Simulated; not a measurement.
# Zr: relaxing cell and atoms and elastic constants, part 2 of 2

Aim: for Zr, 2 runs in a chain (relaxing cell and atoms and elastic constants).

DFT PBEsol, scalar-relativistic, plane waves, PAW. Earlier steps stand in the parts before.

## (3) Elastic constants

It takes the final geometry of step 2.

The input, input.yaml:

```yaml
crystal:
  lattice:
    - [3.1849377829, 0.0, 0.0]
    - [-1.5924688914, 2.7582370294, 0.0]
    - [0.0, 0.0, 5.1141464311]
  atoms:
    - { symbol: Zr, position: [0.3333333333, 0.6666666667, 0.25] }
    - { symbol: Zr, position: [0.6666666667, 0.3333333333, 0.75] }
scf:
  occupations: { method: gaussian, width: 0.1 }
output:
  eigenvalues: true
kpoints:
  mp_grid: { grid: [33, 33, 18] }
hamiltonian:
  xc: pbesol
elastic:
  mode: relaxed_ion
  amplitude: 0.005
  stencil: two_point
```

Run with:

```sh
> dft run input.yaml --threads 8 --pin off --max-ram 24576MiB --backend cpu --events-out ev --progress --plain --runs-dir out
```

Output:

```text
Warning: RAYON_NUM_THREADS=8 ignored (pool sized by the plan → 8); use --threads N
Engine: dft, x86_64-unknown-linux-gnu
Pseudopotentials: kind: paw
Pseudopotential: Zr, paw, valence charge 12, recommended cutoff 420 eV (normal), Zr.paw
Functional definition: PBEsol
  exchange = pbesol_x
  correlation = pbesol_c
Crystal: 2 atoms, lattice volume = 44.927 Å³
Basis set: ecut = 420 eV, 857 PW (Γ), exchange–correlation on 48×48×72 points (8 copies of the dense FFT grid, shifted against one another)
Bands: 16, of which v1, the nominal top of the filled ones, is band 12 counted from 1 (11 counted from 0)
Symmetry: 24 space group operations
Space group: P63/mmc (ITA 194), of the structure as read, at distance tolerance 3.6e-5 Å
k-points: 1080 of 19602
Non-local potential: Zr, projectors of the file, l = 0: 3, l = 1: 2, l = 2: 2, l = 3: 2
PAW form: soft (Blöchl's): semilocal exchange-correlation on the pseudo side does not see the compensation charge
PAW frozen core: Zr, regenerated for the run's functional, and the local potential with it (the file was generated under x = pbe(κ = 0.804, μ = 0.2195149727645171), c = pbe(β = 0.06672455060314922))
PAW one-centre angular grid: Zr, 590 points (default); XC on 64 Gauss nodes
Initial density: superposition of atomic densities (neutral atoms: chi_scale 0, normalization atom), corrected by the library's trained network
Initial wavefunctions: pseudopotential atomic-orbital guess
Functional: x = pbesol(κ = 0.804, μ = 0.12345679012345678), c = pbesol(β = 0.046)
SCF iter   1: F=—  HF=-8257.277449 eV  |F-HF|=—  |Δ(HF+E_count)|=         —  Δρ=3.48e-3  dr2=2.20e-3  ethr=1.77e-3  ⟨swp⟩=4.8  Hψ=73378  notcnv=0
preconditioner: auto → Kerker (q_TF=auto, 2.458 Å⁻¹)  [metal: Δε(μ)=0.002 eV  Ē_g=3.244 eV  σ=0.100 eV  W_gap=0.01  n_scr=10 (ndim 8)  ℏωp=15.7 eV  f_vac=0.000  D(μ)=2.01/eV (n_scr^D=22)]
SCF iter   2: F=—  HF=-8257.276331 eV  |F-HF|=—  |Δ(HF+E_count)|=   1.12e-3  Δρ=2.01e-3  dr2=6.85e-4  ethr=9.15e-6  ⟨swp⟩=2.8  Hψ=37484  notcnv=0
SCF iter   3: F=—  HF=-8257.276427 eV  |F-HF|=—  |Δ(HF+E_count)|=   9.55e-5  Δρ=2.08e-4  dr2=1.68e-5  ethr=2.85e-6  ⟨swp⟩=2.1  Hψ=20817  notcnv=0
SCF iter   4: F=—  HF=-8257.276419 eV  |F-HF|=—  |Δ(HF+E_count)|=   7.87e-6  Δρ=7.74e-5  dr2=1.89e-6  ethr=7.00e-8  ⟨swp⟩=2.8  Hψ=28865  notcnv=0
SCF iter   5: F=—  HF=-8257.276418 eV  |F-HF|=—  |Δ(HF+E_count)|=   3.72e-7  Δρ=1.08e-5  dr2=4.17e-8  ethr=7.85e-9  ⟨swp⟩=2.8  Hψ=29969  notcnv=0
SCF iter   6: F=—  HF=-8257.276418 eV  |F-HF|=—  |Δ(HF+E_count)|=   4.83e-9  Δρ=2.93e-6  dr2=2.51e-9  ethr=1.74e-10  ⟨swp⟩=1.2  Hψ=18440  notcnv=0
SCF iter   7: F=—  HF=-8257.276418 eV  |F-HF|=—  |Δ(HF+E_count)|=  7.82e-10  Δρ=2.21e-7  dr2=1.39e-11  ethr=1.05e-11  ⟨swp⟩=2.0  Hψ=29953  notcnv=0
SCF iter   8: F=—  HF=-8257.276418 eV  |F-HF|=—  |Δ(HF+E_count)|=  7.28e-12  Δρ=3.78e-8  dr2=4.89e-13  ethr=5.79e-14 (applied; sched 1.00e-12)  ⟨swp⟩=2.5  Hψ=30431  notcnv=0  defer=7
SCF iter   9: F=-8257.276418 eV  HF=-8257.276418 eV  |F-HF|=3.64e-12  |Δ(HF+E_count)|=  1.82e-12  Δρ=7.02e-9  dr2=1.08e-14  ethr=1.00e-12  ⟨swp⟩=4.1  Hψ=61186  notcnv=0
SCF 1 converged in 9 iterations: F = -8257.276418 eV  dr2 = 1.08e-14
Crystal: 2 atoms, lattice volume = 44.702 Å³
Symmetry: 8 space group operations
k-points: 2890 of 19602
Initial density: handed on by an earlier stage of this run
Initial wavefunctions: pseudopotential atomic-orbital guess (no wavefunctions were taken with the density)
iter 1 solved again at ethr=7.96e-5 eV; its pass at ethr=3.10e-3 eV (dr2=1.91e-2 eV) is discarded
SCF iter   1: F=—  HF=-8257.284085 eV  |F-HF|=—  |Δ(HF+E_count)|=         —  Δρ=7.14e-3  dr2=1.84e-2  ethr=7.96e-5  ⟨swp⟩=1.0  Hψ=265833  notcnv=0
preconditioner: auto → Kerker (q_TF=auto, 2.460 Å⁻¹)  [metal: Δε(μ)=0.000 eV  Ē_g=3.269 eV  σ=0.100 eV  W_gap=0.00  n_scr=10 (ndim 8)  ℏωp=15.7 eV  f_vac=0.000  D(μ)=1.99/eV (n_scr^D=22)]
SCF iter   2: F=—  HF=-8257.277901 eV  |F-HF|=—  |Δ(HF+E_count)|=   6.18e-3  Δρ=3.48e-3  dr2=4.74e-3  ethr=7.66e-5  ⟨swp⟩=2.0  Hψ=74532  notcnv=0
SCF iter   3: F=—  HF=-8257.275872 eV  |F-HF|=—  |Δ(HF+E_count)|=   2.03e-3  Δρ=2.86e-4  dr2=3.35e-5  ethr=1.97e-5  ⟨swp⟩=2.1  Hψ=78420  notcnv=0
SCF iter   4: F=—  HF=-8257.275863 eV  |F-HF|=—  |Δ(HF+E_count)|=   8.85e-6  Δρ=4.49e-5  dr2=1.02e-6  ethr=1.40e-7  ⟨swp⟩=2.4  Hψ=74843  notcnv=0
SCF iter   5: F=—  HF=-8257.275863 eV  |F-HF|=—  |Δ(HF+E_count)|=   5.91e-8  Δρ=8.40e-6  dr2=2.58e-8  ethr=4.26e-9  ⟨swp⟩=2.2  Hψ=62020  notcnv=0
SCF iter   6: F=—  HF=-8257.275863 eV  |F-HF|=—  |Δ(HF+E_count)|=   1.80e-9  Δρ=1.21e-6  dr2=3.86e-10  ethr=1.07e-10  ⟨swp⟩=2.0  Hψ=73398  notcnv=0
SCF iter   7: F=—  HF=-8257.275863 eV  |F-HF|=—  |Δ(HF+E_count)|=  6.73e-11  Δρ=1.61e-7  dr2=8.60e-12  ethr=1.61e-12  ⟨swp⟩=2.2  Hψ=63878  notcnv=0
SCF iter   8: F=—  HF=-8257.275863 eV  |F-HF|=—  |Δ(HF+E_count)|=  1.82e-12  Δρ=2.85e-8  dr2=2.96e-13  ethr=3.58e-14 (applied; sched 1.00e-12)  ⟨swp⟩=2.4  Hψ=81405  notcnv=0
SCF iter   9: F=-8257.275863 eV  HF=-8257.275863 eV  |F-HF|=0.00e0  |Δ(HF+E_count)|=  1.82e-12  Δρ=4.19e-9  dr2=5.97e-15  ethr=1.00e-12  ⟨swp⟩=3.9  Hψ=134390  notcnv=0
SCF 2 converged in 9 iterations: F = -8257.275863 eV  dr2 = 5.97e-15
relax step   1: F+E_penalty+E_count = -8257.27586298 eV  Δ(F+E_penalty+E_count) = +0.000e0 eV  max|allowed force component| = 8.029e-3 eV/Å  Δτ_max = 0.0000 Å  (9 SCF iters, accepted)
Initial wavefunctions: those handed on with the density
iter 1 solved again at ethr=4.90e-8 eV; its pass at ethr=3.10e-3 eV (dr2=1.18e-5 eV) is discarded
SCF iter   1: F=—  HF=-8257.275912 eV  |F-HF|=—  |Δ(HF+E_count)|=         —  Δρ=2.05e-4  dr2=1.23e-5  ethr=4.90e-8  ⟨swp⟩=2.1  Hψ=267233  notcnv=0
preconditioner: auto → Kerker (q_TF=auto, 2.460 Å⁻¹)  [metal: Δε(μ)=0.000 eV  Ē_g=3.251 eV  σ=0.100 eV  W_gap=0.00  n_scr=10 (ndim 8)  ℏωp=15.7 eV  f_vac=0.000  D(μ)=2.03/eV (n_scr^D=22)]
SCF iter   2: F=—  HF=-8257.275904 eV  |F-HF|=—  |Δ(HF+E_count)|=   7.85e-6  Δρ=1.18e-4  dr2=4.48e-6  ethr=4.90e-8  ⟨swp⟩=1.0  Hψ=46152  notcnv=0
SCF iter   3: F=—  HF=-8257.275903 eV  |F-HF|=—  |Δ(HF+E_count)|=   8.64e-7  Δρ=1.45e-5  dr2=7.00e-8  ethr=1.87e-8  ⟨swp⟩=2.3  Hψ=73724  notcnv=0
SCF iter   4: F=—  HF=-8257.275903 eV  |F-HF|=—  |Δ(HF+E_count)|=   3.39e-8  Δρ=1.94e-6  dr2=7.13e-10  ethr=2.92e-10  ⟨swp⟩=2.3  Hψ=71805  notcnv=0
SCF iter   5: F=—  HF=-8257.275903 eV  |F-HF|=—  |Δ(HF+E_count)|=  2.00e-11  Δρ=2.19e-7  dr2=1.34e-11  ethr=2.97e-12  ⟨swp⟩=2.1  Hψ=76106  notcnv=0
SCF iter   6: F=—  HF=-8257.275903 eV  |F-HF|=—  |Δ(HF+E_count)|=  3.64e-12  Δρ=4.42e-8  dr2=5.30e-13  ethr=5.57e-14 (applied; sched 1.00e-12)  ⟨swp⟩=1.1  Hψ=49252  notcnv=0  defer=88
SCF iter   7: F=-8257.275903 eV  HF=-8257.275903 eV  |F-HF|=0.00e0  |Δ(HF+E_count)|=  1.82e-12  Δρ=5.12e-9  dr2=4.75e-15  ethr=1.00e-12  ⟨swp⟩=4.0  Hψ=160694  notcnv=0
SCF 3 converged in 7 iterations: F = -8257.275903 eV  dr2 = 4.75e-15
relax step   2: F+E_penalty+E_count = -8257.27590337 eV  Δ(F+E_penalty+E_count) = -4.038e-5 eV  max|allowed force component| = 2.268e-3 eV/Å  Δτ_max = 0.0039 Å  (7 SCF iters, accepted)
SCF iter   1: F=—  HF=-8257.275913 eV  |F-HF|=—  |Δ(HF+E_count)|=         —  Δρ=8.07e-5  dr2=1.91e-6  ethr=7.91e-8  ⟨swp⟩=7.9  Hψ=227694  notcnv=0
preconditioner: auto → Kerker (q_TF=auto, 2.460 Å⁻¹)  [metal: Δε(μ)=0.001 eV  Ē_g=3.251 eV  σ=0.100 eV  W_gap=0.00  n_scr=10 (ndim 8)  ℏωp=15.7 eV  f_vac=0.000  D(μ)=2.04/eV (n_scr^D=22)]
SCF iter   2: F=—  HF=-8257.275907 eV  |F-HF|=—  |Δ(HF+E_count)|=   5.55e-6  Δρ=4.66e-5  dr2=6.91e-7  ethr=7.95e-9  ⟨swp⟩=1.0  Hψ=69364  notcnv=0
SCF iter   3: F=—  HF=-8257.275907 eV  |F-HF|=—  |Δ(HF+E_count)|=   1.69e-7  Δρ=5.69e-6  dr2=1.19e-8  ethr=2.88e-9  ⟨swp⟩=2.4  Hψ=74099  notcnv=0
SCF iter   4: F=—  HF=-8257.275907 eV  |F-HF|=—  |Δ(HF+E_count)|=   1.92e-9  Δρ=8.76e-7  dr2=1.16e-10  ethr=4.98e-11  ⟨swp⟩=2.5  Hψ=73753  notcnv=0
SCF iter   5: F=—  HF=-8257.275907 eV  |F-HF|=—  |Δ(HF+E_count)|=  7.28e-12  Δρ=8.83e-8  dr2=2.34e-12  ethr=4.85e-13 (applied; sched 1.00e-12)  ⟨swp⟩=1.2  Hψ=50328  notcnv=0  defer=8
SCF iter   6: F=-8257.275907 eV  HF=-8257.275907 eV  |F-HF|=3.64e-12  |Δ(HF+E_count)|=  3.64e-12  Δρ=1.39e-8  dr2=4.77e-14  ethr=1.00e-12  ⟨swp⟩=4.2  Hψ=164331  notcnv=0
SCF 4 converged in 6 iterations: F = -8257.275907 eV  dr2 = 4.77e-14
relax step   3: F+E_penalty+E_count = -8257.27590687 eV  Δ(F+E_penalty+E_count) = -3.508e-6 eV  max|allowed force component| = 4.365e-6 eV/Å  Δτ_max = 0.0015 Å  (6 SCF iters, accepted)
[... 19 lines left out ...]
relax step   1: F+E_penalty+E_count = -8257.27586575 eV  Δ(F+E_penalty+E_count) = +0.000e0 eV  max|allowed force component| = 8.256e-3 eV/Å  Δτ_max = 0.0000 Å  (8 SCF iters, accepted)
[... 10 lines left out ...]
relax step   2: F+E_penalty+E_count = -8257.27590656 eV  Δ(F+E_penalty+E_count) = -4.080e-5 eV  max|allowed force component| = 1.014e-3 eV/Å  Δτ_max = 0.0056 Å  (7 SCF iters, accepted)
[... 15 lines left out ...]
relax step   3: F+E_penalty+E_count = -8257.27590718 eV  Δ(F+E_penalty+E_count) = -6.243e-7 eV  max|allowed force component| = 2.122e-7 eV/Å  Δτ_max = 0.0006 Å  (9 SCF iters, accepted)
[... 49 lines left out ...]
relax step   1: F+E_penalty+E_count = -8257.27633970 eV  Δ(F+E_penalty+E_count) = +0.000e0 eV  max|allowed force component| = 8.375e-5 eV/Å  Δτ_max = 0.0000 Å  (8 SCF iters, accepted)
[... 7 lines left out ...]
relax step   2: F+E_penalty+E_count = -8257.27633971 eV  Δ(F+E_penalty+E_count) = -4.227e-9 eV  max|allowed force component| = 2.034e-5 eV/Å  Δτ_max = 0.0000 Å  (5 SCF iters, accepted)
[... 16 lines left out ...]
relax step   1: F+E_penalty+E_count = -8257.27633970 eV  Δ(F+E_penalty+E_count) = +0.000e0 eV  max|allowed force component| = 8.375e-5 eV/Å  Δτ_max = 0.0000 Å  (8 SCF iters, accepted)
iter 1 solved again at ethr=1.06e-11 eV; its pass at ethr=3.10e-3 eV (dr2=2.55e-9 eV) is discarded
SCF iter   1: F=—  HF=-8257.276345 eV  |F-HF|=—  |Δ(HF+E_count)|=         —  Δρ=2.12e-6  dr2=1.33e-9  ethr=1.06e-11  ⟨swp⟩=3.1  Hψ=548365  notcnv=0
SCF iter   2: F=—  HF=-8257.276340 eV  |F-HF|=—  |Δ(HF+E_count)|=   5.28e-6  Δρ=1.23e-6  dr2=4.88e-10  ethr=5.54e-12  ⟨swp⟩=2.1  Hψ=130901  notcnv=0
SCF iter   3: F=—  HF=-8257.276340 eV  |F-HF|=—  |Δ(HF+E_count)|=  1.20e-10  Δρ=1.84e-7  dr2=9.34e-12  ethr=2.03e-12  ⟨swp⟩=2.3  Hψ=129237  notcnv=0
SCF iter   4: F=—  HF=-8257.276340 eV  |F-HF|=—  |Δ(HF+E_count)|=  1.82e-12  Δρ=4.76e-8  dr2=5.45e-13  ethr=3.89e-14 (applied; sched 1.00e-12)  ⟨swp⟩=2.0  Hψ=115864  notcnv=0  defer=2
SCF iter   5: F=-8257.276340 eV  HF=-8257.276340 eV  |F-HF|=1.82e-12  |Δ(HF+E_count)|=  1.82e-12  Δρ=7.09e-9  dr2=1.17e-14  ethr=1.00e-12  ⟨swp⟩=4.0  Hψ=284082  notcnv=0
SCF 16 converged in 5 iterations: F = -8257.276340 eV  dr2 = 1.17e-14
relax step   2: F+E_penalty+E_count = -8257.27633971 eV  Δ(F+E_penalty+E_count) = -4.229e-9 eV  max|allowed force component| = 2.034e-5 eV/Å  Δτ_max = 0.0000 Å  (5 SCF iters, accepted)
iter 1 solved again at ethr=1.00e-12 eV; its pass at ethr=3.10e-3 eV (dr2=4.57e-12 eV) is discarded
SCF iter   1: F=—  HF=-8257.276345 eV  |F-HF|=—  |Δ(HF+E_count)|=         —  Δρ=1.92e-7  dr2=4.75e-12  ethr=1.00e-12  ⟨swp⟩=1.1  Hψ=451001  notcnv=0
SCF iter   2: F=—  HF=-8257.276340 eV  |F-HF|=—  |Δ(HF+E_count)|=   5.28e-6  Δρ=7.95e-8  dr2=6.09e-13  ethr=1.98e-14 (applied; sched 1.00e-12)  ⟨swp⟩=3.2  Hψ=201852  notcnv=0
SCF iter   3: F=—  HF=-8257.276340 eV  |F-HF|=—  |Δ(HF+E_count)|=  5.46e-12  Δρ=5.42e-8  dr2=3.06e-13  ethr=1.00e-12  ⟨swp⟩=3.6  Hψ=238119  notcnv=0
SCF iter   4: F=-8257.276340 eV  HF=-8257.276340 eV  |F-HF|=1.82e-12  |Δ(HF+E_count)|=  5.46e-12  Δρ=2.52e-8  dr2=8.04e-14  ethr=1.00e-12  ⟨swp⟩=2.0  Hψ=243403  notcnv=0
SCF 17 converged in 4 iterations: F = -8257.276340 eV  dr2 = 8.04e-14
SCF converged after 9 iterations
Free energy (F): -8257.276418 eV
Harris-Foulkes:  -8257.276418 eV  (|F-HF|=3.64e-12)
Internal energy: -8257.266313 eV  (E = F + TS)
E sigma→0 (E₀):  -8257.271366 eV
Entropy (-TS):   -0.010106 eV (-5.053 meV/atom)
Fermi energy:    14.468308 eV
--- Per-component energies (eV) ---
  E_band       = -180.608237
  E_kinetic    = 666.841440
  E_local      = -1222.822314  (includes V_loc(G=0)·N_el)
  E_nonlocal   = 164.744384
  E_hartree    = 377.593839
  E_xc         = -320.953876
  E_vxc        = -380.742263  (∫ρ·V_xc dr)
  E_paw        = -5800.614460  (= ΣΔE_a)
  E_vpaw       = -163.817212  (= ΣTr[D̂ρ^β])
  E_aug_tail   = 0.000048  (compensation charges beyond the density's cutoff)
  E_ewald      = -2122.386815
  E_core_change = 0.331441  (= ΣΔE_core)
  E_smearing   = -0.010106  (= −TS)
  E_closure    = 0.000000  (closes the sum)
  Σ components = -8257.276418   (vs F -8257.276418, Δ=0.00e0)
--- Forces (eV/Å), atoms counted from 1 ---
  atom   1  Zr     0.00000000    -0.00000000     0.00000000
  atom   2  Zr     0.00000000     0.00000000    -0.00000000
  max |Σ_I F_I| component: 1.85e-17 eV/Å
--- Stress (GPa, compression-positive) ---
       -0.002120      -0.000000       0.000000
       -0.000000      -0.002120       0.000000
        0.000000       0.000000       0.004995
  P = ⅓ Tr σ = 0.0003 GPa (0.003 kbar)
--- Band table (eV; the first three rows and the last of 1080) ---
  k-point 0: bands = ["-34.1948", "-34.0187", "-12.8117", "-11.8294", "-11.8294", "-11.6887", "-11.6767", "-11.6767", "8.7333", "11.3206", "15.3366", "15.3366", "15.4134", "15.7211", "16.0471", "16.0471"]
  k-point 1: bands = ["-34.1934", "-34.0201", "-12.8038", "-11.8283", "-11.8283", "-11.6979", "-11.6779", "-11.6779", "8.7603", "11.3205", "15.3211", "15.3211", "15.3925", "15.6674", "16.0264", "16.0264"]
  k-point 2: bands = ["-34.1895", "-34.0242", "-12.7801", "-11.8249", "-11.8249", "-11.7253", "-11.6814", "-11.6814", "8.8404", "11.3182", "15.2815", "15.2815", "15.3313", "15.5173", "15.9674", "15.9674"]
  k-point 1079: bands = ["-33.9918", "-33.9918", "-12.5553", "-12.5553", "-12.3059", "-12.3059", "-11.8685", "-11.8685", "12.9441", "12.9441", "13.1478", "13.1478", "14.4779", "14.4779", "16.5307", "16.5307"]
--- Elastic constants: 3 strain directions × 2 members + reference (group order 24) ---
  dense FFT box of the reference and of every strained cell: 24×24×36
  strains applied: 11, 33, 23; error gains: componentwise 1.00 (the most a stress slope's error grows in a printed constant), spectral 1.41 (1 for all six strains in a standard setting)
  C = ∂σ_k/∂η_j (tension-positive GPa; Voigt order 11 22 33 23 13 12):
       145.742     70.383     72.321      0.000     -0.000      0.000
        70.383    145.742     72.321      0.000     -0.000     -0.000
        72.344     72.344    172.525      0.000     -0.000      0.000
        -0.000      0.000     -0.000     22.388     -0.000     -0.000
         0.000     -0.000     -0.000     -0.000     22.388      0.000
        -0.000     -0.000     -0.000     -0.000      0.000     37.679
  reference stress σ⁰ (GPa):      0.002      0.002     -0.005     -0.000     -0.000      0.000
  C* (energy form; C + prestress term) asymmetry max|C*_kj − C*_jk| = 1.636e-2 GPa — a small one proves nothing (zero by symmetry where the batch's group is 432, −43m or m−3m); a large one is finite-difference/SCF noise where every solve meets its electron count
  moduli (Voigt/Reuss/Hill, GPa): K = 99.34/98.67/99.01   G = 33.09/30.37/31.73   E = 86.00   ν = 0.355
  mechanically stable: yes (min eigenvalue of sym C = 22.39 GPa)
  the stresses are not corrected for the forces that the relaxations left standing (`elastic.f_tol`)
  strain η (Voigt 11):  stress-route row diagonal C_11 = 145.74 GPa, energy-path curvature d²(F+E_count+ΔE)/dδ²/Ω₀ = 145.83 GPa
         δ    σ_11 (GPa)             F (eV)   n_scf  n_hpsi   n_pw
    -5.000e-3      -0.7333       -8257.2759069       4  601097    890   relax 3 steps, max|allowed force component| 4.36e-6 eV/Å
     5.000e-3       0.7241       -8257.2759072      10  841461    901   relax 3 steps, max|allowed force component| 2.12e-7 eV/Å
  strain η (Voigt 33):  stress-route row diagonal C_33 = 172.53 GPa, energy-path curvature d²(F+E_count+ΔE)/dδ²/Ω₀ = 172.52 GPa
         δ    σ_33 (GPa)             F (eV)   n_scf  n_hpsi   n_pw
    -5.000e-3      -0.8812       -8257.2758001       7  308995    893   relax 0 steps, max|allowed force component| 4.39e-17 eV/Å
     5.000e-3       0.8441       -8257.2758269       5  255436    899   relax 0 steps, max|allowed force component| 3.70e-17 eV/Å
  strain η (Voigt 23):  stress-route row diagonal C_44 = 22.39 GPa, energy-path curvature d²(F+E_count+ΔE)/dδ²/Ω₀ = 22.39 GPa
         δ    σ_23 (GPa)             F (eV)   n_scf  n_hpsi   n_pw
    -5.000e-3      -0.1119       -8257.2763397       4  1205200    896   relax 2 steps, max|allowed force component| 2.03e-5 eV/Å
     5.000e-3       0.1119       -8257.2763397       4  1205593    896   relax 2 steps, max|allowed force component| 2.03e-5 eV/Å
```

Wall time 2.3 min (8 threads of Intel Xeon 6975P-C (Granite Rapids), shared host); peak memory 3.4 GiB.

What follows for a polycrystal (Hill averages; density 6.743 g/cm³):

| quantity | value |
| --- | --- |
| bulk modulus B | 99.0 GPa |
| shear modulus G | 31.7 GPa |
| B/G | 3.12 |
| universal anisotropy index | 0.45 |
| sound speeds v_l, v_t | 4578, 2169 m/s |
| Debye temperature Θ | 258 K |

Young's modulus by Cartesian direction:

| direction | E (GPa) |
| --- | --- |
| (1, 0, 0) | 102 |
| (0, 1, 0) | 102 |
| (0, 0, 1) | 124 |
| (1, 1, 0) | 102 |
| (1, 0, 1) | 70 |
| (0, 1, 1) | 70 |
| (1, 1, 1) | 71 |

## (4) The runs side by side

This closing draws on all 2 parts.

| step | volume (Å³/atom) | pressure (GPa) | energy (eV) | gap on the mesh (eV) | time |
| --- | --- | --- | --- | --- | --- |
| 2 | 22.46 | 0.0 | -8257.271 | 0.00 | 19 s |

```
                    quantity                                                                       value
        relaxed cell, step 2  a = 3.185 Å, b = 3.185 Å, c = 5.114 Å, α = 90.00°, β = 90.00°, γ = 120.00°
 C11, C12, C44 (relaxed-ion)                                                             146, 70, 22 GPa
 C33, C13, C66 (relaxed-ion)                                                             173, 72, 38 GPa
B, G, E (Hill) (relaxed-ion)                                                              99, 32, 86 GPa
 Poisson ratio (relaxed-ion)                                                                        0.36
           Debye temperature                                                                       258 K
```

**Reading.** The tensor is positive definite (least eigenvalue 22 GPa), so the crystal resists every homogeneous strain. By Pugh's rule of thumb B/G = 3.12 (over 1.75) points to a ductile solid; Young's modulus ranges from about 70 to 124 GPa with direction. Against the measured lattice constant a of Zr, 3.232 Å (298.15 K; a printed reference work, data compilation), the calculated 3.185 Å is off by -1.5 %. A measured lattice constant c of Zr is 5.147 Å (298.15 K; a printed reference work, data compilation); the calculated 5.114 Å misses it by -0.6 %. That is the cell relaxed with PBEsol, without thermal expansion or zero-point motion.
